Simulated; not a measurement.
# CdTe: band edges up the ladder, part 3 of 4

How do gap and band edges of CdTe move from rung to rung, and at what price?

DFT PBEsol, scalar-relativistic, plane waves, PAW. Earlier steps stand in the parts before. Steps at another level of theory say so in their titles or inputs.

## 6. The run at LDA

File input.yaml:

```yaml
crystal:
  lattice:
    - [0.0, 3.2446712968, 3.2446712968]
    - [3.2446712968, 0.0, 3.2446712968]
    - [3.2446712968, 3.2446712968, 0.0]
  atoms:
    - { symbol: Cd, position: [0.0, 0.0, 0.0] }
    - { symbol: Te, position: [0.25, 0.25, 0.25] }
basis:
  ecutwfc: 420
kpoints:
  mp_grid: { grid: [8, 8, 8] }
  band_path:
    path:
      - [0.0, 0.0, 0.0]
      - [-0.5, -0.5, 0.0]
      - [-0.375, -0.375, 0.25]
      - [-0.375, 0.0, 0.375]
      - [0.0, 0.0, 0.5]
      - [-0.5, -0.25, 0.25]
    npoints: 1
hamiltonian:
  xc: lda
scf:
  occupations: { method: gaussian, width: 0.02 }
  n_extra_bands: 4
output:
  forces: true
  stress: true
  eigenvalues: true
  write_density: true
  write_potential: true
  elf: true
  volumetric_format: npy
```

The run is started by

```
dft run input.yaml --threads 2 --pin off --max-ram 5120MiB --backend cpu --events-out ev --progress --plain --runs-dir out
```

Output:

```text
Warning: RAYON_NUM_THREADS=2 ignored (pool sized by the plan → 2); use --threads N
scf.n_extra_bands = 4 over 18 filled bands (N_el = 36.0): the run solves 22 bands
Engine: dft, x86_64-unknown-linux-gnu
Pseudopotentials: kind: paw
Pseudopotential: Cd, paw, valence charge 20, recommended cutoff 420 eV (normal), Cd.paw
Pseudopotential: Te, paw, valence charge 16, recommended cutoff 420 eV (normal), Te.paw
Functional definition: SPW92
  exchange = slater_x
  correlation = pw_c
Crystal: 2 atoms, lattice volume = 68.319 Å³
Basis set: ecut = 420 eV, 1363 PW (Γ)
Bands: 22, of which v1, the nominal top of the filled ones, is band 18 counted from 1 (17 counted from 0)
Symmetry: 24 space group operations
Space group: F-43m (ITA 216), of the structure as read, at distance tolerance 4.1e-5 Å
k-points: 29 of 512 (time reversal used)
Non-local potential: Cd, projectors of the file, l = 0: 3, l = 1: 2, l = 2: 2, l = 3: 1
Non-local potential: Te, projectors of the file, l = 0: 2, l = 1: 2, l = 2: 2, l = 3: 2
PAW form: soft (Blöchl's): semilocal exchange-correlation on the pseudo side does not see the compensation charge
PAW frozen core: Cd, regenerated for the run's functional, and the local potential with it (the file was generated under x = pbe(κ = 0.804, μ = 0.2195149727645171), c = pbe(β = 0.06672455060314922))
PAW frozen core: Te, regenerated for the run's functional, and the local potential with it (the file was generated under x = pbe(κ = 0.804, μ = 0.2195149727645171), c = pbe(β = 0.06672455060314922))
PAW one-centre angular grid: Cd, 590 points (default); XC on 64 Gauss nodes
PAW one-centre angular grid: Te, 590 points (default); XC on 64 Gauss nodes
Initial density: superposition of atomic densities (neutral atoms: chi_scale 0, normalization atom), corrected by the library's trained network
Initial wavefunctions: pseudopotential atomic-orbital guess
Functional: x = slater, c = lda
SCF iter   1: F=—  HF=-14945.805835 eV  |F-HF|=—  |Δ(HF+E_count)|=         —  Δρ=6.56e-3  dr2=2.29e-2  ethr=1.77e-3  ⟨swp⟩=6.3  Hψ=3031  notcnv=0
preconditioner: auto → none  [insulator: Δε(μ)=0.456 eV  Ē_g=11.224 eV  σ=0.020 eV  W_gap=1.00  n_scr=14 (ndim 8)  ℏωp=19.1 eV  f_vac=0.191  D(μ)=0.00/eV (n_scr^D=0)  ε∞_Penn≈3.9]
SCF iter   2: F=—  HF=-14945.798105 eV  |F-HF|=—  |Δ(HF+E_count)|=   7.73e-3  Δρ=2.09e-3  dr2=1.29e-3  ethr=6.36e-5  ⟨swp⟩=4.0  Hψ=1583  notcnv=0
SCF iter   3: F=—  HF=-14945.798013 eV  |F-HF|=—  |Δ(HF+E_count)|=   9.24e-5  Δρ=1.01e-3  dr2=3.10e-4  ethr=3.58e-6  ⟨swp⟩=2.0  Hψ=793  notcnv=0
SCF iter   4: F=—  HF=-14945.798026 eV  |F-HF|=—  |Δ(HF+E_count)|=   1.29e-5  Δρ=3.24e-4  dr2=7.83e-5  ethr=8.60e-7  ⟨swp⟩=2.0  Hψ=876  notcnv=0
SCF iter   5: F=—  HF=-14945.798000 eV  |F-HF|=—  |Δ(HF+E_count)|=   2.57e-5  Δρ=2.43e-5  dr2=3.37e-7  ethr=2.18e-7  ⟨swp⟩=2.0  Hψ=880  notcnv=0
SCF iter   6: F=-14945.798000 eV  HF=-14945.798000 eV  |F-HF|=3.56e-8  |Δ(HF+E_count)|=   1.18e-7  Δρ=9.94e-6  dr2=4.25e-8  ethr=2.78e-10  ⟨swp⟩=10.9  Hψ=4729  notcnv=0
SCF 1 converged in 6 iterations: F = -14945.798000 eV  dr2 = 4.25e-8
NSCF: frozen V_eff on 6 k-points
SCF converged after 6 iterations
Free energy (F): -14945.798000 eV
Harris-Foulkes:  -14945.798000 eV  (|F-HF|=3.56e-8)
Internal energy: -14945.798000 eV  (E = F + TS)
E sigma→0 (E₀):  -14945.798000 eV
Fermi energy:    7.335938 eV
--- Per-component energies (eV) ---
  E_band       = -801.536311
  E_kinetic    = 686.763419
  E_local      = -5439.838884  (includes V_loc(G=0)·N_el)
  E_nonlocal   = -263.901009
  E_hartree    = 2732.930912
  E_xc         = -299.038293
  E_vxc        = -325.860131  (∫ρ·V_xc dr)
  E_paw        = -8457.766987  (= ΣΔE_a)
  E_vpaw       = -924.572482  (= ΣTr[D̂ρ^β])
  E_aug_tail   = -0.000174  (compensation charges beyond the density's cutoff)
  E_ewald      = -3906.392214
  E_core_change = 1.445230  (= ΣΔE_core)
  E_smearing   = -0.000000  (= −TS)
  E_closure    = 0.000000  (closes the sum)
  Σ components = -14945.798000   (vs F -14945.798000, Δ=0.00e0)
--- Forces (eV/Å), atoms counted from 1 ---
  atom   1  Cd     0.00000000    -0.00000000     0.00000000
  atom   2  Te    -0.00000000     0.00000000     0.00000000
  max |Σ_I F_I| component: 1.25e-16 eV/Å
--- Stress (GPa, compression-positive) ---
       -1.584695      -0.000000      -0.000000
       -0.000000      -1.584695       0.000000
       -0.000000       0.000000      -1.584695
  P = ⅓ Tr σ = -1.5847 GPa (-15.847 kbar)
--- Band table (eV; the first three rows and the last of 29) ---
  k-point 0: bands = ["-94.7951", "-55.9359", "-55.9359", "-55.9359", "-28.8824", "-28.8824", "-28.8824", "-28.8738", "-28.8738", "-4.1670", "-1.1647", "-1.1647", "-1.1647", "-0.9035", "-0.9035", "7.0854", "7.0854", "7.0854", "7.5856", "11.6239", "11.6239", "11.6239"]
  k-point 1: bands = ["-94.7951", "-55.9359", "-55.9359", "-55.9359", "-28.8824", "-28.8823", "-28.8823", "-28.8738", "-28.8738", "-4.1082", "-1.1536", "-1.1536", "-1.1209", "-0.9044", "-0.9044", "5.7902", "6.9473", "6.9473", "8.5397", "11.5673", "11.8351", "11.8351"]
  k-point 2: bands = ["-94.7951", "-55.9360", "-55.9359", "-55.9359", "-28.8824", "-28.8822", "-28.8822", "-28.8737", "-28.8737", "-3.9651", "-1.1288", "-1.1288", "-0.9731", "-0.9041", "-0.9041", "4.2989", "6.6553", "6.6553", "8.8907", "12.1745", "12.1745", "12.2849"]
  k-point 28: bands = ["-94.7951", "-55.9360", "-55.9360", "-55.9360", "-28.8824", "-28.8823", "-28.8818", "-28.8738", "-28.8735", "-3.6417", "-1.0415", "-1.0369", "-0.9332", "-0.9040", "-0.3574", "2.8466", "4.7521", "4.8722", "11.2230", "11.6512", "12.5048", "13.2835"]
```

Run time: 7.6 s. Hardware: 2 threads of AMD EPYC (Zen 3), shared host; peak memory 0.38 GiB.

Levels at named points, in eV from the top of the last band filled by count:

```csv
point,band 16,band 17,band 18,band 19,band 20,band 21
Γ,0.00,0.00,0.00,0.50,4.54,4.54
X,-4.36,-1.87,-1.87,2.47,2.56,8.59
U,-4.26,-2.57,-1.55,2.77,4.40,7.20
K,-4.26,-2.57,-1.55,2.77,4.40,7.20
L,-4.47,-0.78,-0.78,1.64,5.14,5.14
W,-4.24,-2.33,-2.21,4.14,4.57,5.42
```

## 7. Levels with PBE0

Changes to input.yaml since step 6:

```diff
@@ -11,3 +11,3 @@
 kpoints:
-  mp_grid: { grid: [8, 8, 8] }
+  mp_grid: { grid: [4, 4, 4] }
   band_path:
@@ -22,13 +22,7 @@
 hamiltonian:
-  xc: lda
+  xc: pbe0
 scf:
-  occupations: { method: gaussian, width: 0.02 }
+  occupations: { method: fixed }
   n_extra_bands: 4
 output:
-  forces: true
-  stress: true
   eigenvalues: true
-  write_density: true
-  write_potential: true
-  elf: true
-  volumetric_format: npy
```

The run is started by

```
dft run input.yaml --threads 2 --pin off --max-ram 5120MiB --backend cpu --events-out ev --progress --plain --runs-dir out
```

Output:

```text
Warning: RAYON_NUM_THREADS=2 ignored (pool sized by the plan → 2); use --threads N
scf.n_extra_bands = 4 over 18 filled bands (N_el = 36.0): the run solves 22 bands
[... 4 set-up lines as earlier in the session ...]
Functional definition: PBE0
  parameter a = 0.25
  parameter kappa = 0.804
  parameter beta = 0.06672455060314922
  exchange = (1 - a)*pbe_x(kappa = kappa, mu = beta*pi^2/3) + a*exact_x
  correlation = pbe_c(beta = beta)
davidson cushion auto → on  (no smearing: the cushion is to keep the highest requested band from converging to the state above it; pin scf.eigensolver.cushion to override)
Crystal: 2 atoms, lattice volume = 68.319 Å³
Basis set: ecut = 420 eV, 1363 PW (Γ)
Bands: 22, of which v1, the nominal top of the filled ones, is band 18 counted from 1 (17 counted from 0)
[... 2 set-up lines as earlier in the session ...]
k-points: 8 of 64 (time reversal used)
[... 9 set-up lines as earlier in the session ...]
Functional: x = pbe(κ = 0.804, μ = 0.2195149727645171), c = pbe(β = 0.06672455060314922), warm-up for x = 0.75 pbe(κ = 0.804, μ = 0.2195149727645171) + 0.25 exact, c = pbe(β = 0.06672455060314922)
SCF iter   1: F=—  HF=-15235.247605 eV  |F-HF|=—  |Δ(HF+E_count)|=         —  Δρ=8.85e-4  dr2=7.54e-4  ethr=1.77e-3  ⟨swp⟩=8.1  Hψ=793  notcnv=0
preconditioner: auto → none  [insulator: Δε(μ)=0.740 eV  Ē_g=11.344 eV  n_scr=14 (ndim 8)  ℏωp=19.1 eV  f_vac=0.191]
iter 2 solved again at ethr=3.34e-8 eV; its pass at ethr=2.09e-6 eV (dr2=1.20e-5 eV) is discarded
SCF iter   2: F=-15235.247861 eV  HF=-15235.247792 eV  |F-HF|=6.84e-5  |Δ(HF+E_count)|=   1.88e-4  Δρ=1.67e-4  dr2=1.21e-5  ethr=3.34e-8  ⟨swp⟩=3.1  Hψ=1050  notcnv=0
SCF 1 stopped early in 2 iterations: F = -15235.247861 eV  dr2 = 1.21e-5
[... 2 set-up lines as earlier in the session ...]
Functional: x = 0.75 pbe(κ = 0.804, μ = 0.2195149727645171) + 0.25 exact, c = pbe(β = 0.06672455060314922)
Frozen-core exchange: fock
SCF iter   1: F=—  HF=-15242.072974 eV  |F-HF|=—  |Δ(HF+E_count)|=         —  Δρ=5.20e-3  dr2=1.28e-2  ethr=3.37e-7  ⟨swp⟩=7.5  Hψ=907  notcnv=0
preconditioner: auto → none  [insulator: Δε(μ)=2.196 eV  Ē_g=13.925 eV  n_scr=14 (ndim 8)  ℏωp=19.1 eV  f_vac=0.191]
SCF iter   2: F=—  HF=-15242.069968 eV  |F-HF|=—  |Δ(HF+E_count)|=   3.01e-3  Δρ=1.99e-3  dr2=2.45e-3  ethr=3.37e-7  ⟨swp⟩=4.0  Hψ=672  notcnv=0
SCF iter   3: F=—  HF=-15242.080027 eV  |F-HF|=—  |Δ(HF+E_count)|=   1.01e-2  Δρ=1.46e-3  dr2=9.41e-4  ethr=3.37e-7  ⟨swp⟩=4.2  Hψ=650  notcnv=0
SCF iter   4: F=—  HF=-15242.079866 eV  |F-HF|=—  |Δ(HF+E_count)|=   1.61e-4  Δρ=3.46e-4  dr2=8.91e-5  ethr=3.37e-7  ⟨swp⟩=3.4  Hψ=529  notcnv=0
SCF iter   5: F=—  HF=-15242.080145 eV  |F-HF|=—  |Δ(HF+E_count)|=   2.79e-4  Δρ=1.77e-4  dr2=2.03e-5  ethr=1.24e-7  ⟨swp⟩=3.8  Hψ=503  notcnv=0
SCF iter   6: F=-15242.080139 eV  HF=-15242.080140 eV  |F-HF|=8.58e-8  |Δ(HF+E_count)|=   5.09e-6  Δρ=2.51e-5  dr2=3.30e-6  ethr=4.76e-8  ⟨swp⟩=3.0  Hψ=469  notcnv=0
SCF 2 stopped early in 6 iterations: F = -15242.080139 eV  dr2 = 3.30e-6
hybrid outer 1: dexx = +1.264e-2 eV, tail = 8.20e-5 eV
Frozen-core exchange: fock
SCF iter   1: F=—  HF=-15242.080358 eV  |F-HF|=—  |Δ(HF+E_count)|=         —  Δρ=5.60e-5  dr2=1.71e-6  ethr=1.14e-6  ⟨swp⟩=2.8  Hψ=400  notcnv=0
preconditioner: auto → none  [insulator: Δε(μ)=2.279 eV  Ē_g=13.881 eV  n_scr=14 (ndim 8)  ℏωp=19.1 eV  f_vac=0.193]
SCF iter   2: F=—  HF=-15242.080358 eV  |F-HF|=—  |Δ(HF+E_count)|=   8.92e-8  Δρ=2.03e-5  dr2=3.19e-7  ethr=4.36e-9  ⟨swp⟩=4.0  Hψ=592  notcnv=0
SCF iter   3: F=-15242.080358 eV  HF=-15242.080358 eV  |F-HF|=2.64e-8  |Δ(HF+E_count)|=   4.05e-7  Δρ=8.21e-6  dr2=4.58e-8  ethr=6.11e-10  ⟨swp⟩=3.6  Hψ=474  notcnv=0
SCF 3 converged in 3 iterations: F = -15242.080358 eV  dr2 = 4.58e-8
hybrid outer 2: dexx = +8.394e-7 eV, tail = 1.31e-7 eV, Δε = 2.66e-3 eV (about 1.77e-4 eV left of the loop's levels)
NSCF: frozen V_eff on 6 k-points
hybrid SCF converged: 2 outer / 9 inner (+2 warm-up), last move |dexx| = 8.39e-7 eV, tail = 1.31e-7 eV
Stability not checked: this state was not tested for a lower state beside it, because the functional holds exact exchange (a hybrid, or Hartree-Fock), whose exchange loop this test does not read (fock_operator; see scf.lower_state_search)
Free energy (F): -15242.080358 eV
Frozen-core exchange: fock
Harris-Foulkes:  -15242.080358 eV  (|F-HF|=2.64e-8)
Internal energy: -15242.080358 eV  (E = F + TS)
E sigma→0 (E₀):  -15242.080358 eV
Fermi energy:    6.589824 eV
--- Per-component energies (eV) ---
  E_band       = -895.684411
  E_kinetic    = 686.523078
  E_local      = -5430.769890  (includes V_loc(G=0)·N_el)
  E_nonlocal   = -276.962495
  E_hartree    = 2741.522358
  E_xc         = -231.908475
  E_vxc        = -251.130966  (∫ρ·V_xc dr)
  E_exx        = -148.476461  (= α·E_x^exact, valence–valence)
  E_paw        = -8674.837220  (= ΣΔE_a)
  E_vpaw       = -809.427658  (= ΣTr[D̂ρ^β])
  E_aug_tail   = -0.000163  (compensation charges beyond the density's cutoff)
  E_ewald      = -3906.392214
  E_core_change = -0.778877  (= ΣΔE_core)
  E_smearing   = -0.000000  (= −TS)
  E_closure    = -0.000000  (closes the sum)
  Σ components = -15242.080358   (vs F -15242.080358, Δ=0.00e0)
--- Band table (eV; the first three rows and the last of 8) ---
  k-point 0: bands = ["-100.8494", "-60.5626", "-60.5626", "-60.5626", "-31.7119", "-31.7119", "-31.7119", "-31.7020", "-31.7020", "-5.6259", "-3.1184", "-3.1184", "-3.1184", "-2.8563", "-2.8563", "6.5898", "6.5898", "6.5898", "8.8690", "12.7445", "12.7445", "12.7445"]
  k-point 1: bands = ["-100.8493", "-60.5626", "-60.5626", "-60.5624", "-31.7119", "-31.7118", "-31.7118", "-31.7018", "-31.7018", "-5.4252", "-3.0835", "-3.0835", "-2.8748", "-2.8573", "-2.8573", "3.7036", "6.1319", "6.1319", "10.0929", "13.3301", "13.3301", "13.5279"]
  k-point 2: bands = ["-100.8493", "-60.5626", "-60.5626", "-60.5623", "-31.7119", "-31.7117", "-31.7117", "-31.7017", "-31.7017", "-5.2410", "-3.0559", "-3.0559", "-2.8499", "-2.8499", "-2.3989", "1.7915", "5.7503", "5.7503", "9.9039", "13.3362", "13.3362", "15.2060"]
  k-point 7: bands = ["-100.8493", "-60.5625", "-60.5624", "-60.5623", "-31.7120", "-31.7118", "-31.7114", "-31.7017", "-31.7016", "-5.1366", "-3.0004", "-2.9900", "-2.8869", "-2.8566", "-2.1280", "2.0935", "4.0536", "4.2334", "12.5453", "12.6943", "13.7955", "14.4124"]
```

It took 66 s on 2 threads of AMD EPYC (Zen 3), shared host; peak memory 1 GiB.

Levels at named points, in eV from the top of the last band filled by count:

```csv
point,band 16,band 17,band 18,band 19,band 20,band 21
Γ,0.00,0.00,0.00,2.28,6.15,6.15
X,-4.66,-2.02,-2.02,3.95,4.14,10.62
U,-4.52,-2.78,-1.67,4.34,6.09,9.02
K,-4.52,-2.78,-1.67,4.34,6.09,9.02
L,-4.80,-0.84,-0.84,3.31,6.75,6.75
W,-4.50,-2.54,-2.36,5.96,6.10,7.21
```

[end of part 3 of 4]
